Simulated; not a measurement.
# PbSe: bands on a fine mesh, and optics

What do the bands imply for light and for carriers? Levels are solved on a fine mesh after the ground state. Runs: unnamed-code LAPW in place of Elk (LAPW).

Method: DFT LDA, all-electron LAPW, scalar-relativistic unless said, in the unnamed code.

### Step 1. The structure to begin with

The structure is cubic, space group Fm-3m (No. 225). Conventional cell: a = 6.121 Å, b = 6.121 Å, c = 6.121 Å, α = 90.00°, β = 90.00°, γ = 90.00°. Around Pb (site symmetry m-3m) lie 6 Se at 3.06 Å. Se (site symmetry m-3m) is surrounded by 6 Pb at 3.06 Å.

Coordinates:

```
Pb Se
1.0
     0.00000    3.06065    3.06065
     3.06065    0.00000    3.06065
     3.06065    3.06065    0.00000
Pb Se
1 1
Direct
  0.00000 0.00000 0.00000
  0.50000 0.50000 0.50000
```

Cartesian axes are those of the input's lattice vectors. The structure goes back to a database entry.

### Step 2. unnamed-code LAPW in place of Elk, fine mesh, LAPW

The input, input.yaml:

```yaml
crystal:
  lattice:
    - [0.0, 3.06065, 3.06065]
    - [3.06065, 0.0, 3.06065]
    - [3.06065, 3.06065, 0.0]
  atoms:
    - { symbol: Pb, position: [0.0, 0.0, 0.0] }
    - { symbol: Se, position: [0.5, 0.5, 0.5] }
kpoints:
  mp_grid: { grid: [6, 6, 6] }
scf:
  occupations: { method: fixed }
hamiltonian:
  xc: lda
  pseudopotentials: { kind: all_electron, lapw: { basis_error: 0.001 } }
output:
  forces: true
  stress: true
  eigenvalues: true
  eigenstates:
    nscf_kmesh: { grid: [12, 12, 12] }
    de_dk: true
    e_range: [-9, 10.18484]
  optics:
    e_range: [0, 30]
    de: 0.2
    sigma: 0.15
    bands: { spectra_wanted_up_to: 30 }
    nscf_kmesh: { grid: [12, 12, 12] }
checkpoint:
  write: ck
  write_wavefunctions: false
```

Run with:

```
> dft run input.yaml --threads 1 --pin off --max-ram 3072MiB --backend cpu --events-out ev --progress --plain --runs-dir out
```

### Step 3. unnamed-code LAPW in place of Elk, band extrema, LAPW

The input, input.yaml:

```yaml
crystal:
  lattice:
    - [0.0, 3.06065, 3.06065]
    - [3.06065, 0.0, 3.06065]
    - [3.06065, 3.06065, 0.0]
  atoms:
    - { symbol: Pb, position: [0.0, 0.0, 0.0] }
    - { symbol: Se, position: [0.5, 0.5, 0.5] }
kpoints:
  mp_grid: { grid: [6, 6, 6] }
scf:
  occupations: { method: fixed }
hamiltonian:
  xc: lda
  pseudopotentials: { kind: all_electron, lapw: { basis_error: 0.001 } }
output:
  eigenstates:
    kpoints:
      - [0.0, 0.0, -0.5]
      - [0.0, 0.002435588, -0.497564412]
      - [0.0, 0.004871176, -0.495128824]
      - [0.0, 0.009742352, -0.490257648]
      - [0.002435588, 0.0, -0.497564412]
      - [0.004871176, 0.0, -0.495128824]
      - [0.009742352, 0.0, -0.490257648]
      - [0.002435588, 0.002435588, -0.5]
      - [0.004871176, 0.004871176, -0.5]
      - [0.009742352, 0.009742352, -0.5]
      - [0.001722221, 0.001722221, -0.496555559]
      - [0.003444441, 0.003444441, -0.493111117]
      - [0.006888883, 0.006888883, -0.486222234]
      - [-0.001722221, 0.001722221, -0.5]
      - [-0.003444441, 0.003444441, -0.5]
      - [-0.006888883, 0.006888883, -0.5]
      - [0.002812375, 0.002812375, -0.497187625]
      - [0.005624749, 0.005624749, -0.494375251]
      - [0.011249499, 0.011249499, -0.488750501]
      - [-0.000994325, -0.000994325, -0.498011351]
      - [-0.001988649, -0.001988649, -0.496022702]
      - [-0.003977298, -0.003977298, -0.492045403]
      - [0.0, 0.0, -0.5]
      - [0.0, 0.002435588, -0.497564412]
      - [0.0, 0.004871176, -0.495128824]
      - [0.0, 0.009742352, -0.490257648]
      - [0.002435588, 0.0, -0.497564412]
      - [0.004871176, 0.0, -0.495128824]
      - [0.009742352, 0.0, -0.490257648]
      - [0.002435588, 0.002435588, -0.5]
      - [0.004871176, 0.004871176, -0.5]
      - [0.009742352, 0.009742352, -0.5]
      - [0.001722221, 0.001722221, -0.496555559]
      - [0.003444441, 0.003444441, -0.493111117]
      - [0.006888883, 0.006888883, -0.486222234]
      - [-0.001722221, 0.001722221, -0.5]
      - [-0.003444441, 0.003444441, -0.5]
      - [-0.006888883, 0.006888883, -0.5]
      - [0.002812375, 0.002812375, -0.497187625]
      - [0.005624749, 0.005624749, -0.494375251]
      - [0.011249499, 0.011249499, -0.488750501]
      - [-0.000994325, -0.000994325, -0.498011351]
      - [-0.001988649, -0.001988649, -0.496022702]
      - [-0.003977298, -0.003977298, -0.492045403]
    de_dk: true
    e_range: [-3, 3.18077599705]
checkpoint:
  read: ck
  post_process_only: true
```

(Steps that only read results are left out.)

Q: Predict the outcome of this session. Wanted: gap; least direct gap; ε∞; strongest local maximum of Im εxx; peak of the loss function along x.

**Answer**, as computed:

| quantity | value |
| --- | --- |
| gap (LAPW) | 0.18 eV |
| least direct gap | 0.18 eV |
| ε∞ (xx, yy, zz) | 41.99, 41.99, 41.99 |
| strongest local maximum of Im εxx | 2.2 eV |
| peak of the loss function along x | 14.9 eV |

What this shows: The gap is 0.18 eV, direct. It is a Kohn-Sham gap, and the spectra are not shifted. Against the measured gap of PbSe, 0.15 eV (direct; 4.2 K; a printed reference work, monograph), the calculated 0.18 eV is off by +20.5 %. 2 values of this kind are on record (0.15 to 0.28 eV); this one was drawn at random. The calculation has no temperature and no spin-orbit coupling. The spectra hold no excitons and no local fields. Cautions: no spin-orbit coupling on heavy atoms; semilocal gaps are low, and what follows the gap (onsets, screening, light masses) shifts with it; the gap is tiny at this level, and band order or a closed gap can change these values.

**Sources of the measured values.**

A printed reference work, monograph reports, for a bulk crystal of PbSe at 4.2 K: band gap 0.15 eV (direct).

Time and hardware: of two timed runs behind this (inputs of 2 atoms), the shorter needed 13 s of wall time and the longer 2 min, on one thread of Arm Neoverse V1. For example: LDA band structure, 2 min. The hosts were shared with other jobs. The unnamed code was a development build.
